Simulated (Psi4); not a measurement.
**UTPSS/def2-TZVP (sweep point 3) run of SiH (SMILES [SiH])**

What is the vertical ionisation energy of SiH at UTPSS/def2-TZVP (sweep point 3)? 

The results are computed with Psi4 1.11.

**What is known from experiment.**

Silylidyne, SiH: measured properties of the free radical

All values refer to the gas-phase diatomic molecule and, apart from the plasma measurement, describe its ground state. All are taken from reference works.

Electronic spectroscopy gives the rotational constant of the X ²Π state, B_e = 7.500 cm⁻¹ [5]. For ²⁸SiH this constant corresponds to the compiled bond lengths, which are 1.520 Å [2] and 1.521 Å [3].

For the vibration, molecular spectroscopy gives a harmonic wavenumber ω_e of 2045 cm⁻¹ for ²⁸SiH [4], while another compilation has 2041.8 cm⁻¹ [2]. Both are harmonic constants, so they compare directly with a calculated harmonic frequency and not with an anharmonic fundamental.

Laser-induced fluorescence detects the radical in silane or disilane plasmas, where it is excited from X ²Π to A ²Δ at 413 nm [6]. This corresponds to a photon energy of about 3.0 eV.

The compiled dissociation energy D₀ is 3.06 eV [4]. It is counted from the lowest vibrational level, so a well depth calculated without zero-point energy should be larger by roughly 0.13 eV, which far exceeds the last digit quoted.

Compiled thermochemical data give an enthalpy of formation from the elements of 376.6 ± 8.4 kJ/mol at 298 K [1]. That uncertainty, nearly 0.1 eV, limits how closely the value can test a calculated energy.

Sources

[1] a printed reference work, on enthalpies of formation of free radicals
[2] a printed reference work, on ab initio calculations of small molecule properties
[3] a printed reference work, on bond force constants and lengths of diatomic molecules
[4] a printed reference work, on spectroscopic constants of diatomic molecules
[5] a printed reference work, on spectroscopic constants of diatomic molecules
[6] a printed reference work, on laser-induced fluorescence detection of plasma species

This is context; the session makes no direct comparison.

### Step 1. The molecule

The species is SiH (2 atoms), meant as a doublet with charge 0. As SMILES, `[SiH]`. The coordinates come from a GFN2-xTB relaxation.

Bond lengths: Si1–H2 1.517 Å.

### Step 2. The energy at UTPSS/def2-TZVP (sweep point 3)

Input file job.dat:

```
memory 1600 MB

molecule system {
  0 2
  Si     0.000000     0.000000     0.000000
  H      0.000000     0.000000     1.516560
  symmetry c1
}

set {
  basis                def2-TZVP
  reference            uks
  puream               true
  scf_type             pk
  dft_radial_points    99
  dft_spherical_points 590
  maxiter              150
}

energy('tpss')
```

Started as:

```console
$ psi4 job.dat job.out -n 1
```

job.out (excerpt; [...] marks lines left out):

```text
[...]
  Running in c1 symmetry.
[...]
  Nuclear repulsion =    4.885056278274516
[...]
  Multiplicity = 2
[...]
  Nalpha       = 8
  Nbeta        = 7
[...]
    Number of basis functions: 43
[...]
   @UKS iter   1:  -289.98062551832982   -3.05967e-01   6.96199e-03 DIIS/ADIIS
[...]
   @UKS iter   8:  -290.01119987060804   -8.53237e-09   3.73634e-07 DIIS
[...]
   @S^2 Observed:                7.578970254E-01
[...]
    Orbital Energies [Eh]
    ---------------------
    Alpha Occupied:
       1A    -65.706139     2A     -5.136911     3A     -3.517980
       4A     -3.511420     5A     -3.505454     6A     -0.452630
       7A     -0.254471     8A     -0.170460
    Alpha Virtual:
       9A     -0.148646    10A      0.024423    11A      0.141932
      12A      0.170102    13A      0.172424    14A      0.172495
      15A      0.175777    16A      0.177804    17A      0.178678
      18A      0.189204    19A      0.328334    20A      0.457946
      21A      0.911252    22A      0.911301    23A      0.914400
      24A      0.914974    25A      0.928879    26A      0.933120
[...]
  @UKS Final Energy:  -290.01119987060804
   => Energetics <=
    Nuclear Repulsion Energy =              4.8850562782745159
    One-Electron Energy =                -411.0522708681156132
    Two-Electron Energy =                 137.3712714032134272
    DFT Exchange-Correlation Energy =     -21.2152566839803676
    Empirical Dispersion Energy =           0.0000000000000000
    VV10 Nonlocal Energy =                  0.0000000000000000
    Total Energy =                       -290.0111998706080385
[...]
 Multipole Moments:
 ------------------------------------------------------------------------------------
     Multipole            Electronic (a.u.)      Nuclear  (a.u.)        Total (a.u.)
 ------------------------------------------------------------------------------------
 L = 1.  Multiply by 2.5417464519 to convert [e a0] to [Debye]
 Dipole X            :         -0.0000000            0.0000000           -0.0000000
 Dipole Y            :          0.0000000            0.0000000            0.0000000
 Dipole Z            :         -1.2924367            1.3711443            0.0787076
 Magnitude           :                                                    0.0787076
[...]
```

It took 7.8 s on 1 thread of Intel Xeon 6975P-C (Granite Rapids), shared host; peak memory 0.55 GiB.

### Step 3. The singlet cation, same level

Input file calc.in:

```
memory 1.6 GB

molecule {
  1 1
  Si     0.000000     0.000000     0.000000
  H      0.000000     0.000000     1.516560
  units angstrom
  symmetry c1
}

set reference rks
set puream true
set scf_type pk
set dft_radial_points 99
set dft_spherical_points 590

energy("tpss/def2-TZVP")
```

Started as:

```console
$ psi4 -n 1 calc.in calc.out
```

calc.out (excerpt; [...] marks lines left out):

```text
[...]
  Running in c1 symmetry.
[...]
  Nuclear repulsion =    4.885056278274516
[...]
  Multiplicity = 1
[...]
  Nalpha       = 7
  Nbeta        = 7
[...]
    Number of basis functions: 43
[...]
   @RKS iter   1:  -289.70032691021549   -2.56688e-02   5.33983e-03 DIIS/ADIIS
[...]
   @RKS iter   6:  -289.71450428950590   -4.97660e-08   5.96150e-07 DIIS
[...]
    Orbital Energies [Eh]
    ---------------------
    Doubly Occupied:
       1A    -66.064832     2A     -5.488308     3A     -3.867899
       4A     -3.867899     5A     -3.852842     6A     -0.738775
       7A     -0.532346
[...]
  @RKS Final Energy:  -289.71450428950590
   => Energetics <=
    Nuclear Repulsion Energy =              4.8850562782745159
    One-Electron Energy =                -406.0944794890883713
    Two-Electron Energy =                 132.4502130594667335
    DFT Exchange-Correlation Energy =     -20.9552941381587772
    Empirical Dispersion Energy =           0.0000000000000000
    VV10 Nonlocal Energy =                  0.0000000000000000
    Total Energy =                       -289.7145042895058964
[...]
 Multipole Moments:
 ------------------------------------------------------------------------------------
     Multipole            Electronic (a.u.)      Nuclear  (a.u.)        Total (a.u.)
 ------------------------------------------------------------------------------------
 L = 1.  Multiply by 2.5417464519 to convert [e a0] to [Debye]
 Dipole X            :         -0.0000000            0.0000000           -0.0000000
 Dipole Y            :         -0.0000000            0.0000000           -0.0000000
 Dipole Z            :         -1.1842512            1.3711443            0.1868931
 Magnitude           :                                                    0.1868931
[...]
```

Wall time 4.8 s (1 thread of Intel Xeon 6975P-C (Granite Rapids), shared host); peak memory 0.55 GiB.

### Step 4. What came out

Level: UTPSS/def2-TZVP (sweep point 3).

| quantity | value |
| --- | --- |
| doublet SiH: total energy | -290.01120 Eh |
| doublet SiH: dipole moment | 0.20 D |
| doublet SiH: HOMO energy (highest over α and β) | -4.64 eV |
| doublet SiH: LUMO energy (lowest over α and β) | -4.04 eV |
| doublet SiH: ⟨S²⟩ | 0.758 |
| singlet cation: total energy | -289.71450 Eh |
| singlet cation: HOMO energy | -14.49 eV |
| singlet cation: LUMO energy | -11.40 eV |
| singlet cation: HOMO–LUMO gap | 3.08 eV |
| vertical ionisation energy (to the singlet cation) | 8.073 eV |

**Reading.** Removing an electron at fixed nuclei costs 8.07 eV (186 kcal/mol). 
